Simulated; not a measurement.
# KF: the potential curve near its minimum, part 2 of 3

The task, for KF: the potential curve near its minimum.

Gaussian bases. Earlier steps stand in the parts before.

## Step 15: Bond length 2.0899 Å, PBE-D4/def2-QZVPP

Input file input.yaml:

```yaml
crystal:
  periodic: [false, false, false]
  atoms:
    - { symbol: F, position_ang: [0.0, 0.0, 0.0] }
    - { symbol: K, position_ang: [0.0, 0.0, 2.0899] }
basis:
  gaussian: { orbitals: def2-QZVPP.json }
hamiltonian:
  xc: pbe
  dispersion: d4
```

Started as:

```
dft run input.yaml --threads 2 --pin off --max-ram 5120MiB --backend cpu --events-out ev --progress --plain --runs-dir out
```

What it wrote, cut to the lines that bear on the results:

```text
Warning: RAYON_NUM_THREADS=2 ignored (pool sized by the plan → 2); use --threads N
[...]
Functional definition: PBE
[...]
602 factors; their error is unknown
[...]
mean field -19036.25466351 eV, -699.5694556471 hartree, gradient 5.1e-6 eV, S^2 0.000000; 0 other end points of the search recorded, 0 dependent functions left out
reference -19036.25472715 eV, -699.5694579860 hartree; 14, 14 occupied and 113, 113 virtual orbitals, 602 factors
Total energy: -19036.26800657 eV, -699.5699459956 hartree
```

Run time: 1.9 s. Hardware: 2 threads of Intel Xeon at 2.50GHz (Skylake/Cascade Lake), shared host; peak memory 0.13 GiB.

## Step 16: Bond length 2.1446 Å, PBE-D4/def2-QZVPP

Changes to input.yaml since step 15:

```diff
@@ -4,3 +4,3 @@
     - { symbol: F, position_ang: [0.0, 0.0, 0.0] }
-    - { symbol: K, position_ang: [0.0, 0.0, 2.0899] }
+    - { symbol: K, position_ang: [0.0, 0.0, 2.1446] }
 basis:
```

Started as:

```
dft run input.yaml --threads 2 --pin off --max-ram 5120MiB --backend cpu --events-out ev --progress --plain --runs-dir out
```

What it wrote, cut to the lines that bear on the results:

```text
Warning: RAYON_NUM_THREADS=2 ignored (pool sized by the plan → 2); use --threads N
[...]
[... 1 set-up line as earlier in the session ...]
[...]
602 factors; their error is unknown
[...]
mean field -19036.28696316 eV, -699.5706426374 hartree, gradient 1.3e-5 eV, S^2 0.000000; 0 other end points of the search recorded, 0 dependent functions left out
reference -19036.28702869 eV, -699.5706450457 hartree; 14, 14 occupied and 113, 113 virtual orbitals, 602 factors
Total energy: -19036.30024404 eV, -699.5711307009 hartree
```

It took 1.8 s on 2 threads of Intel Xeon at 2.50GHz (Skylake/Cascade Lake), shared host; peak memory 0.14 GiB.

## Step 17: Bond length 2.1884 Å, PBE-D4/def2-QZVPP

Changes to input.yaml since step 16:

```diff
@@ -4,3 +4,3 @@
     - { symbol: F, position_ang: [0.0, 0.0, 0.0] }
-    - { symbol: K, position_ang: [0.0, 0.0, 2.1446] }
+    - { symbol: K, position_ang: [0.0, 0.0, 2.1884] }
 basis:
```

Started as:

```
dft run input.yaml --threads 2 --pin off --max-ram 5120MiB --backend cpu --events-out ev --progress --plain --runs-dir out
```

What it wrote, cut to the lines that bear on the results:

```text
Warning: RAYON_NUM_THREADS=2 ignored (pool sized by the plan → 2); use --threads N
[...]
[... 1 set-up line as earlier in the session ...]
[...]
602 factors; their error is unknown
[...]
mean field -19036.29230523 eV, -699.5708389548 hartree, gradient 1.8e-5 eV, S^2 0.000000; 0 other end points of the search recorded, 0 dependent functions left out
reference -19036.29237238 eV, -699.5708414225 hartree; 14, 14 occupied and 113, 113 virtual orbitals, 602 factors
Total energy: -19036.30553688 eV, -699.5713252088 hartree
```

Wall time 1.8 s (2 threads of Intel Xeon at 2.50GHz (Skylake/Cascade Lake), shared host); peak memory 0.14 GiB.

## Step 18: Bond length 2.2431 Å, PBE-D4/def2-QZVPP

Changes to input.yaml since step 17:

```diff
@@ -4,3 +4,3 @@
     - { symbol: F, position_ang: [0.0, 0.0, 0.0] }
-    - { symbol: K, position_ang: [0.0, 0.0, 2.1884] }
+    - { symbol: K, position_ang: [0.0, 0.0, 2.2431] }
 basis:
```

Started as:

```
dft run input.yaml --threads 2 --pin off --max-ram 5120MiB --backend cpu --events-out ev --progress --plain --runs-dir out
```

What it wrote, cut to the lines that bear on the results:

```text
Warning: RAYON_NUM_THREADS=2 ignored (pool sized by the plan → 2); use --threads N
[...]
[... 1 set-up line as earlier in the session ...]
[...]
602 factors; their error is unknown
[...]
mean field -19036.27833644 eV, -699.5703256114 hartree, gradient 2.8e-5 eV, S^2 0.000000; 0 other end points of the search recorded, 0 dependent functions left out
reference -19036.27840571 eV, -699.5703281570 hartree; 14, 14 occupied and 113, 113 virtual orbitals, 602 factors
Total energy: -19036.29150821 eV, -699.5708096648 hartree
```

Run time: 2.3 s. Hardware: 2 threads of Intel Xeon at 2.50GHz (Skylake/Cascade Lake), shared host; peak memory 0.13 GiB.

## Step 19: Bond length 2.3088 Å, PBE-D4/def2-QZVPP

Changes to input.yaml since step 18:

```diff
@@ -4,3 +4,3 @@
     - { symbol: F, position_ang: [0.0, 0.0, 0.0] }
-    - { symbol: K, position_ang: [0.0, 0.0, 2.2431] }
+    - { symbol: K, position_ang: [0.0, 0.0, 2.3088] }
 basis:
```

Started as:

```
dft run input.yaml --threads 2 --pin off --max-ram 5120MiB --backend cpu --events-out ev --progress --plain --runs-dir out
```

What it wrote, cut to the lines that bear on the results:

```text
Warning: RAYON_NUM_THREADS=2 ignored (pool sized by the plan → 2); use --threads N
[...]
[... 1 set-up line as earlier in the session ...]
[...]
602 factors; their error is unknown
[...]
mean field -19036.23767322 eV, -699.5688312654 hartree, gradient 2.9e-5 eV, S^2 0.000000; 0 other end points of the search recorded, 0 dependent functions left out
reference -19036.23774513 eV, -699.5688339082 hartree; 14, 14 occupied and 113, 113 virtual orbitals, 602 factors
Total energy: -19036.25077817 eV, -699.5693128636 hartree
```

Run time: 1.9 s. Hardware: 2 threads of Intel Xeon at 2.50GHz (Skylake/Cascade Lake), shared host; peak memory 0.13 GiB.

## Step 20: Bond length 2.3854 Å, PBE-D4/def2-QZVPP

Changes to input.yaml since step 19:

```diff
@@ -4,3 +4,3 @@
     - { symbol: F, position_ang: [0.0, 0.0, 0.0] }
-    - { symbol: K, position_ang: [0.0, 0.0, 2.3088] }
+    - { symbol: K, position_ang: [0.0, 0.0, 2.3854] }
 basis:
```

Started as:

```
dft run input.yaml --threads 2 --pin off --max-ram 5120MiB --backend cpu --events-out ev --progress --plain --runs-dir out
```

What it wrote, cut to the lines that bear on the results:

```text
Warning: RAYON_NUM_THREADS=2 ignored (pool sized by the plan → 2); use --threads N
[...]
[... 1 set-up line as earlier in the session ...]
[...]
602 factors; their error is unknown
[...]
mean field -19036.16584651 eV, -699.5661916826 hartree, gradient 3.1e-5 eV, S^2 0.000000; 0 other end points of the search recorded, 0 dependent functions left out
reference -19036.16592149 eV, -699.5661944382 hartree; 14, 14 occupied and 113, 113 virtual orbitals, 602 factors
Total energy: -19036.17888876 eV, -699.5666709766 hartree
```

Wall time 1.9 s (2 threads of Intel Xeon at 2.50GHz (Skylake/Cascade Lake), shared host); peak memory 0.13 GiB.

## Step 21: Bond length 2.4948 Å, PBE-D4/def2-QZVPP

Changes to input.yaml since step 20:

```diff
@@ -4,3 +4,3 @@
     - { symbol: F, position_ang: [0.0, 0.0, 0.0] }
-    - { symbol: K, position_ang: [0.0, 0.0, 2.3854] }
+    - { symbol: K, position_ang: [0.0, 0.0, 2.4948] }
 basis:
```

Started as:

```
dft run input.yaml --threads 2 --pin off --max-ram 5120MiB --backend cpu --events-out ev --progress --plain --runs-dir out
```

What it wrote, cut to the lines that bear on the results:

```text
Warning: RAYON_NUM_THREADS=2 ignored (pool sized by the plan → 2); use --threads N
[...]
[... 1 set-up line as earlier in the session ...]
[...]
602 factors; their error is unknown
[...]
mean field -19036.03268948 eV, -699.5612982518 hartree, gradient 3.8e-5 eV, S^2 0.000000; 0 other end points of the search recorded, 0 dependent functions left out
reference -19036.03276838 eV, -699.5613011515 hartree; 14, 14 occupied and 113, 113 virtual orbitals, 602 factors
Total energy: -19036.04570709 eV, -699.5617766404 hartree
```

Run time: 2.1 s. Hardware: 2 threads of Intel Xeon at 2.50GHz (Skylake/Cascade Lake), shared host; peak memory 0.13 GiB.

## Step 22: Bond length 1.9258 Å, r2SCAN-D4/def2-QZVPP

Input file input.yaml:

```yaml
crystal:
  periodic: [false, false, false]
  atoms:
    - { symbol: F, position_ang: [0.0, 0.0, 0.0] }
    - { symbol: K, position_ang: [0.0, 0.0, 1.9258] }
basis:
  gaussian: { orbitals: def2-QZVPP.json }
hamiltonian:
  xc: r2scan
  dispersion: d4
```

Started as:

```
dft run input.yaml --threads 2 --pin off --max-ram 5120MiB --backend cpu --events-out ev --progress --plain --runs-dir out
```

What it wrote, cut to the lines that bear on the results:

```text
Warning: RAYON_NUM_THREADS=2 ignored (pool sized by the plan → 2); use --threads N
[...]
Functional definition: r2SCAN
[...]
602 factors; their error is unknown
[...]
mean field -19042.22833225 eV, -699.7889839243 hartree, gradient 2.1e-5 eV, S^2 0.000000; 0 other end points of the search recorded, 0 dependent functions left out
reference -19042.22835396 eV, -699.7889847222 hartree; 14, 14 occupied and 113, 113 virtual orbitals, 602 factors
Total energy: -19042.23085525 eV, -699.7890766429 hartree
```

It took 3.1 s on 2 threads of Intel Xeon at 2.50GHz (Skylake/Cascade Lake), shared host; peak memory 0.15 GiB.

## Step 23: Bond length 2.0133 Å, r2SCAN-D4/def2-QZVPP

Changes to input.yaml since step 22:

```diff
@@ -4,3 +4,3 @@
     - { symbol: F, position_ang: [0.0, 0.0, 0.0] }
-    - { symbol: K, position_ang: [0.0, 0.0, 1.9258] }
+    - { symbol: K, position_ang: [0.0, 0.0, 2.0133] }
 basis:
```

Started as:

```
dft run input.yaml --threads 2 --pin off --max-ram 5120MiB --backend cpu --events-out ev --progress --plain --runs-dir out
```

What it wrote, cut to the lines that bear on the results:

```text
Warning: RAYON_NUM_THREADS=2 ignored (pool sized by the plan → 2); use --threads N
[...]
[... 1 set-up line as earlier in the session ...]
[...]
602 factors; their error is unknown
[...]
mean field -19042.47132834 eV, -699.7979138657 hartree, gradient 3.9e-5 eV, S^2 0.000000; 0 other end points of the search recorded, 0 dependent functions left out
reference -19042.47135103 eV, -699.7979146996 hartree; 14, 14 occupied and 113, 113 virtual orbitals, 602 factors
Total energy: -19042.47383702 eV, -699.7980060581 hartree
```

Run time: 3.1 s. Hardware: 2 threads of Intel Xeon at 2.50GHz (Skylake/Cascade Lake), shared host; peak memory 0.15 GiB.

## Step 24: Bond length 2.0899 Å, r2SCAN-D4/def2-QZVPP

Changes to input.yaml since step 23:

```diff
@@ -4,3 +4,3 @@
     - { symbol: F, position_ang: [0.0, 0.0, 0.0] }
-    - { symbol: K, position_ang: [0.0, 0.0, 2.0133] }
+    - { symbol: K, position_ang: [0.0, 0.0, 2.0899] }
 basis:
```

Started as:

```
dft run input.yaml --threads 2 --pin off --max-ram 5120MiB --backend cpu --events-out ev --progress --plain --runs-dir out
```

What it wrote, cut to the lines that bear on the results:

```text
Warning: RAYON_NUM_THREADS=2 ignored (pool sized by the plan → 2); use --threads N
[...]
[... 1 set-up line as earlier in the session ...]
[...]
602 factors; their error is unknown
[...]
mean field -19042.57795213 eV, -699.8018322179 hartree, gradient 6.4e-5 eV, S^2 0.000000; 0 other end points of the search recorded, 0 dependent functions left out
reference -19042.57797580 eV, -699.8018330875 hartree; 14, 14 occupied and 113, 113 virtual orbitals, 602 factors
Total energy: -19042.58044921 eV, -699.8019239839 hartree
```

It took 2.8 s on 2 threads of Intel Xeon at 2.50GHz (Skylake/Cascade Lake), shared host; peak memory 0.15 GiB.

## Step 25: Bond length 2.1446 Å, r2SCAN-D4/def2-QZVPP

Changes to input.yaml since step 24:

```diff
@@ -4,3 +4,3 @@
     - { symbol: F, position_ang: [0.0, 0.0, 0.0] }
-    - { symbol: K, position_ang: [0.0, 0.0, 2.0899] }
+    - { symbol: K, position_ang: [0.0, 0.0, 2.1446] }
 basis:
```

Started as:

```
dft run input.yaml --threads 2 --pin off --max-ram 5120MiB --backend cpu --events-out ev --progress --plain --runs-dir out
```

What it wrote, cut to the lines that bear on the results:

```text
Warning: RAYON_NUM_THREADS=2 ignored (pool sized by the plan → 2); use --threads N
[...]
[... 1 set-up line as earlier in the session ...]
[...]
602 factors; their error is unknown
[...]
mean field -19042.60902232 eV, -699.8029740263 hartree, gradient 6.4e-5 eV, S^2 0.000000; 0 other end points of the search recorded, 0 dependent functions left out
reference -19042.60904676 eV, -699.8029749243 hartree; 14, 14 occupied and 113, 113 virtual orbitals, 602 factors
Total energy: -19042.61151175 eV, -699.8030655110 hartree
```

It took 3.1 s on 2 threads of Intel Xeon at 2.50GHz (Skylake/Cascade Lake), shared host; peak memory 0.15 GiB.

## Step 26: Bond length 2.1884 Å, r2SCAN-D4/def2-QZVPP

Changes to input.yaml since step 25:

```diff
@@ -4,3 +4,3 @@
     - { symbol: F, position_ang: [0.0, 0.0, 0.0] }
-    - { symbol: K, position_ang: [0.0, 0.0, 2.1446] }
+    - { symbol: K, position_ang: [0.0, 0.0, 2.1884] }
 basis:
```

Started as:

```
dft run input.yaml --threads 2 --pin off --max-ram 5120MiB --backend cpu --events-out ev --progress --plain --runs-dir out
```

What it wrote, cut to the lines that bear on the results:

```text
Warning: RAYON_NUM_THREADS=2 ignored (pool sized by the plan → 2); use --threads N
[...]
[... 1 set-up line as earlier in the session ...]
[...]
602 factors; their error is unknown
[...]
mean field -19042.61272829 eV, -699.8031102181 hartree, gradient 5.3e-5 eV, S^2 0.000000; 0 other end points of the search recorded, 0 dependent functions left out
reference -19042.61275339 eV, -699.8031111407 hartree; 14, 14 occupied and 113, 113 virtual orbitals, 602 factors
Total energy: -19042.61521208 eV, -699.8032014958 hartree
```

It took 3.1 s on 2 threads of Intel Xeon at 2.50GHz (Skylake/Cascade Lake), shared host; peak memory 0.15 GiB.

## Step 27: Bond length 2.2431 Å, r2SCAN-D4/def2-QZVPP

Changes to input.yaml since step 26:

```diff
@@ -4,3 +4,3 @@
     - { symbol: F, position_ang: [0.0, 0.0, 0.0] }
-    - { symbol: K, position_ang: [0.0, 0.0, 2.1884] }
+    - { symbol: K, position_ang: [0.0, 0.0, 2.2431] }
 basis:
```

Started as:

```
dft run input.yaml --threads 2 --pin off --max-ram 5120MiB --backend cpu --events-out ev --progress --plain --runs-dir out
```

What it wrote, cut to the lines that bear on the results:

```text
Warning: RAYON_NUM_THREADS=2 ignored (pool sized by the plan → 2); use --threads N
[...]
[... 1 set-up line as earlier in the session ...]
[...]
602 factors; their error is unknown
[...]
mean field -19042.59614415 eV, -699.8025007621 hartree, gradient 3.9e-6 eV, S^2 0.000000; 0 other end points of the search recorded, 0 dependent functions left out
reference -19042.59617016 eV, -699.8025017181 hartree; 14, 14 occupied and 113, 113 virtual orbitals, 602 factors
Total energy: -19042.59862175 eV, -699.8025918124 hartree
```

It took 3.4 s on 2 threads of Intel Xeon at 2.50GHz (Skylake/Cascade Lake), shared host; peak memory 0.15 GiB.

## Step 28: Bond length 2.3088 Å, r2SCAN-D4/def2-QZVPP

Changes to input.yaml since step 27:

```diff
@@ -4,3 +4,3 @@
     - { symbol: F, position_ang: [0.0, 0.0, 0.0] }
-    - { symbol: K, position_ang: [0.0, 0.0, 2.2431] }
+    - { symbol: K, position_ang: [0.0, 0.0, 2.3088] }
 basis:
```

Started as:

```
dft run input.yaml --threads 2 --pin off --max-ram 5120MiB --backend cpu --events-out ev --progress --plain --runs-dir out
```

What it wrote, cut to the lines that bear on the results:

```text
Warning: RAYON_NUM_THREADS=2 ignored (pool sized by the plan → 2); use --threads N
[...]
[... 1 set-up line as earlier in the session ...]
[...]
602 factors; their error is unknown
[...]
mean field -19042.55161392 eV, -699.8008643063 hartree, gradient 8.4e-5 eV, S^2 0.000000; 0 other end points of the search recorded, 0 dependent functions left out
reference -19042.55164112 eV, -699.8008653062 hartree; 14, 14 occupied and 113, 113 virtual orbitals, 602 factors
Total energy: -19042.55408594 eV, -699.8009551516 hartree
```

Run time: 3.5 s. Hardware: 2 threads of Intel Xeon at 2.50GHz (Skylake/Cascade Lake), shared host; peak memory 0.15 GiB.

[end of part 2 of 3]
